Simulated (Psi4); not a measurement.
**CAM-B3LYP/aug-cc-pVTZ run of Li2 (SMILES [Li][Li])**

Aim: the vertical ionisation energy of Li2 at CAM-B3LYP/aug-cc-pVTZ, from 2 runs. 

Program for the calculation: Psi4 1.11.

1 further run of the same task is left out (set aside as unsound or not needed).

**Experimental background.**

Li₂ (dilithium), free molecule: measured properties

In its X ¹Σg⁺ ground state, gas-phase Li₂ is held together by a single long, weak σ bond formed mainly from the two 2s electrons, and the values that follow, all from reference works, describe that bond and the response of its electrons.

The equilibrium bond length is given as 2.673 Å [10], 2.672 Å [7] and 2.67 Å [9], from spectroscopy. The rotational constant Bₑ is 0.6726 cm⁻¹ [10] or 0.672 cm⁻¹ [9], and a further work gives B as 0.67 cm⁻¹ [11]. Taken with the bond length, these constants correspond to ⁷Li₂; for ⁶Li₂ the same bond length would give a Bₑ about 17% larger.

The harmonic stretching wavenumber is 351.4 cm⁻¹ [9] or, rounded, 351 cm⁻¹ [8]. The 351.3 cm⁻¹ given for the Li–Li stretch [7] is also the harmonic constant, not the observed fundamental, and matches these. The harmonic constant is the one to set beside a calculated harmonic frequency, with the mass of ⁷Li used for both atoms.

The weakness of the bond shows in its dissociation energy. Spectroscopic data give D₀, counted from the ground vibrational level, as 8342 cm⁻¹ [5], or about 100 kJ/mol. Another compiled value is 101.0 ± 1.2 kJ/mol [6], and a third, 105 kJ/mol [4], is somewhat above the usual D₀. For comparison with calculation, D₀ is the best defined of the three, but it already includes the zero-point energy: the depth of the potential well, Dₑ, is larger by about 2 kJ/mol.

Removing one electron from the dimer takes 5.1127 ± 0.0003 eV [2], in agreement with a compiled 5.11 eV [1]. A lower figure of 4.96 eV [3] is an old value, about 0.15 eV below the other two, and is not a sound reference.

The diffuse bonding electrons also make the molecule highly polarizable. The average static dipole polarizability is 34 × 10⁻²⁴ cm³ [12], an older value, to be compared with one third of the trace of the calculated tensor.

Sources

[1] a printed reference work, on ionic radii, ionisation potentials and electron affinities
[2] a printed reference work, on gas-phase ionization energies and ion heats of formation
[3] a printed reference work, on Hartree-Fock wave functions of diatomic molecules
[4] a printed reference work, on bond dissociation and ionization energies of small molecules
[5] a printed reference work, on spectroscopic constants of ground-state diatomic molecules
[6] a printed reference work, on dissociation energies of small intermetallic molecules
[7] a printed reference work, on molecular spectroscopy data for small molecules
[8] a printed reference work, on vibrational spectra of diatomic molecules
[9] a printed reference work, on molecular orbitals and spectroscopic parameters of dimers
[10] a printed reference work, on spectroscopic constants of diatomic molecules
[11] a printed reference work, on rotational energy levels and spectroscopy of linear molecules
[12] a printed reference work, on average electric dipole polarizabilities of molecules

This is context; the session makes no direct comparison.

## Step 1: The system as given

Li2: 2 atoms, total charge 0, spin state singlet. As SMILES, `[Li][Li]`. Geometry: the measured bond length.

Bond lengths: Li1–Li2 2.673 Å.

## Step 2: Energy and gradient at CAM-B3LYP/aug-cc-pVTZ

File calc.inp:

```
memory 1600 mb

molecule system {
  0 1
  Li     0.000000     0.000000     0.000000
  Li     0.000000     0.000000     2.672900
  units angstrom
  symmetry c1
  no_reorient
  no_com
}

set basis aug-cc-pVTZ
set puream true
set e_convergence 1e-09
set d_convergence 1e-08
set scf_type pk
set dft_radial_points 99
set dft_spherical_points 590

E, wfn = gradient("cam-b3lyp", return_wfn=True)
print_variables()
```

Launch:

```
$ psi4 -i calc.inp -o calc.out -n 1
```

calc.out:

```text
[...]
  Running in c1 symmetry.
[...]
  Nuclear repulsion =    1.781808109555165
[...]
  Multiplicity = 1
[...]
  Nalpha       = 3
  Nbeta        = 3
[...]
    Number of basis functions: 92
[...]
   @RKS iter   1:   -14.95448073842683   -2.05555e-01   1.03091e-03 ADIIS/DIIS
[...]
   @RKS iter   8:   -14.97461857003622   -1.90550e-11   1.69389e-09 DIIS
[...]
    Orbital Energies [Eh]
    ---------------------
    Doubly Occupied:
       1A     -2.071284     2A     -2.070923     3A     -0.169555
    Virtual:
       4A     -0.024541     5A     -0.004651     6A     -0.004651
       7A      0.001676     8A      0.012266     9A      0.018844
      10A      0.018844    11A      0.024207    12A      0.025344
      13A      0.025344    14A      0.028631    15A      0.036944
      16A      0.051862    17A      0.051862    18A      0.085618
      19A      0.085618    20A      0.087509    21A      0.093237
      22A      0.102189    23A      0.102189    24A      0.109553
      25A      0.114810    26A      0.121387    27A      0.121387
[...]
  @RKS Final Energy:   -14.97461857003622
   => Energetics <=
    Nuclear Repulsion Energy =              1.7818081095551650
    One-Electron Energy =                 -23.1636835772991176
    Two-Electron Energy =                   8.9679197532026720
    DFT Exchange-Correlation Energy =      -2.5606628554949440
    Empirical Dispersion Energy =           0.0000000000000000
    VV10 Nonlocal Energy =                  0.0000000000000000
    Total Energy =                        -14.9746185700362240
[...]
 Multipole Moments:
 ------------------------------------------------------------------------------------
     Multipole            Electronic (a.u.)      Nuclear  (a.u.)        Total (a.u.)
 ------------------------------------------------------------------------------------
 L = 1.  Multiply by 2.5417464519 to convert [e a0] to [Debye]
 Dipole X            :         -0.0000000            0.0000000           -0.0000000
 Dipole Y            :         -0.0000000            0.0000000           -0.0000000
 Dipole Z            :        -15.1531469           15.1531469            0.0000000
 Magnitude           :                                                    0.0000000
[...]
  -Total Gradient:
     Atom            X                  Y                   Z
    ------   -----------------  -----------------  -----------------
       1       -0.000000000000    -0.000000000000     0.000084167641
       2       -0.000000000000    -0.000000000000    -0.000084167641
[...]
```

Run time: 58 s. Hardware: 1 thread of Intel Xeon at 2.50GHz (Skylake/Cascade Lake), shared host; peak memory 0.8 GiB.

## Step 3: The doublet cation: the energy at UCAM-B3LYP/aug-cc-pVTZ

File calc.inp:

```
memory 1.6 GB

molecule {
  1 2
  Li
  Li 1 2.6729
  symmetry c1
}

set globals {
  basis                aug-cc-pVTZ
  reference            uks
  puream               true
  e_convergence        1e-09
  d_convergence        1e-08
  scf_type             pk
  dft_radial_points    99
  dft_spherical_points 590
  maxiter              100
}

e_tot, wfn = energy("cam-b3lyp", return_wfn=True)
oeprop(wfn, "WIBERG_LOWDIN_INDICES", "DIPOLE", "LOWDIN_CHARGES")
```

Launch:

```
$ psi4 -i calc.inp -o calc.out -n 1
```

calc.out:

```text
[...]
  Running in c1 symmetry.
[...]
  Nuclear repulsion =    1.781808109555165
[...]
  Multiplicity = 2
[...]
  Nalpha       = 3
  Nbeta        = 2
[...]
    Number of basis functions: 92
[...]
   @UKS iter   1:   -14.77756298693812   -2.86372e-02   3.74822e-04 DIIS/ADIIS
[...]
   @UKS iter   7:   -14.78082668616261   -1.54383e-10   6.53154e-09 DIIS
[...]
   @S^2 Observed:                7.500114667E-01
[...]
    Orbital Energies [Eh]
    ---------------------
    Alpha Occupied:
       1A     -2.305463     2A     -2.305059     3A     -0.397218
    Alpha Virtual:
       4A     -0.165449     5A     -0.163024     6A     -0.163024
       7A     -0.139515     8A     -0.089128     9A     -0.089128
      10A     -0.072570    11A     -0.061496    12A     -0.061496
      13A     -0.059952    14A     -0.053551    15A     -0.040903
      16A     -0.040903    17A     -0.040403    18A     -0.040403
      19A     -0.031458    20A     -0.012765    21A     -0.012449
      22A     -0.012449    23A     -0.006767    24A     -0.004600
      25A      0.002021    26A      0.002021    27A      0.007548
[...]
  @UKS Final Energy:   -14.78082668616261
   => Energetics <=
    Nuclear Repulsion Energy =              1.7818081095551650
    One-Electron Energy =                 -21.8444527709858320
    Two-Electron Energy =                   7.7729667351582581
    DFT Exchange-Correlation Energy =      -2.4911487598901951
    Empirical Dispersion Energy =           0.0000000000000000
    VV10 Nonlocal Energy =                  0.0000000000000000
    Total Energy =                        -14.7808266861626052
[...]
 Multipole Moments:
 ------------------------------------------------------------------------------------
     Multipole            Electronic (a.u.)      Nuclear  (a.u.)        Total (a.u.)
 ------------------------------------------------------------------------------------
 L = 1.  Multiply by 2.5417464519 to convert [e a0] to [Debye]
 Dipole X            :         -0.0000000            0.0000000           -0.0000000
 Dipole Y            :          0.0000000            0.0000000            0.0000000
 Dipole Z            :         -0.0000000            0.0000000           -0.0000000
 Magnitude           :                                                    0.0000000
[...]
```

It took 27 s on 1 thread of Intel Xeon at 2.50GHz (Skylake/Cascade Lake), shared host; peak memory 0.8 GiB.

## Step 4: Outcome

At CAM-B3LYP/aug-cc-pVTZ:

| quantity | value |
| --- | --- |
| singlet Li2: total energy | -14.97462 Eh |
| singlet Li2: dipole moment | 0.00 D |
| singlet Li2: HOMO energy | -4.61 eV |
| singlet Li2: LUMO energy | -0.67 eV |
| singlet Li2: HOMO–LUMO gap | 3.95 eV |
| singlet Li2: largest force on an atom | 0.004 eV/Å |
| doublet cation: total energy | -14.78083 Eh |
| doublet cation: HOMO energy (highest over α and β) | -10.81 eV |
| doublet cation: LUMO energy (lowest over α and β) | -6.07 eV |
| doublet cation: ⟨S²⟩ | 0.750 |
| vertical ionisation energy (to the doublet cation) | 5.273 eV |

**Reading.** The vertical ionisation energy comes to 5.27 eV (509 kJ/mol). −ε(HOMO) before ionisation, 4.61 eV, is 0.66 eV below this ionisation energy.
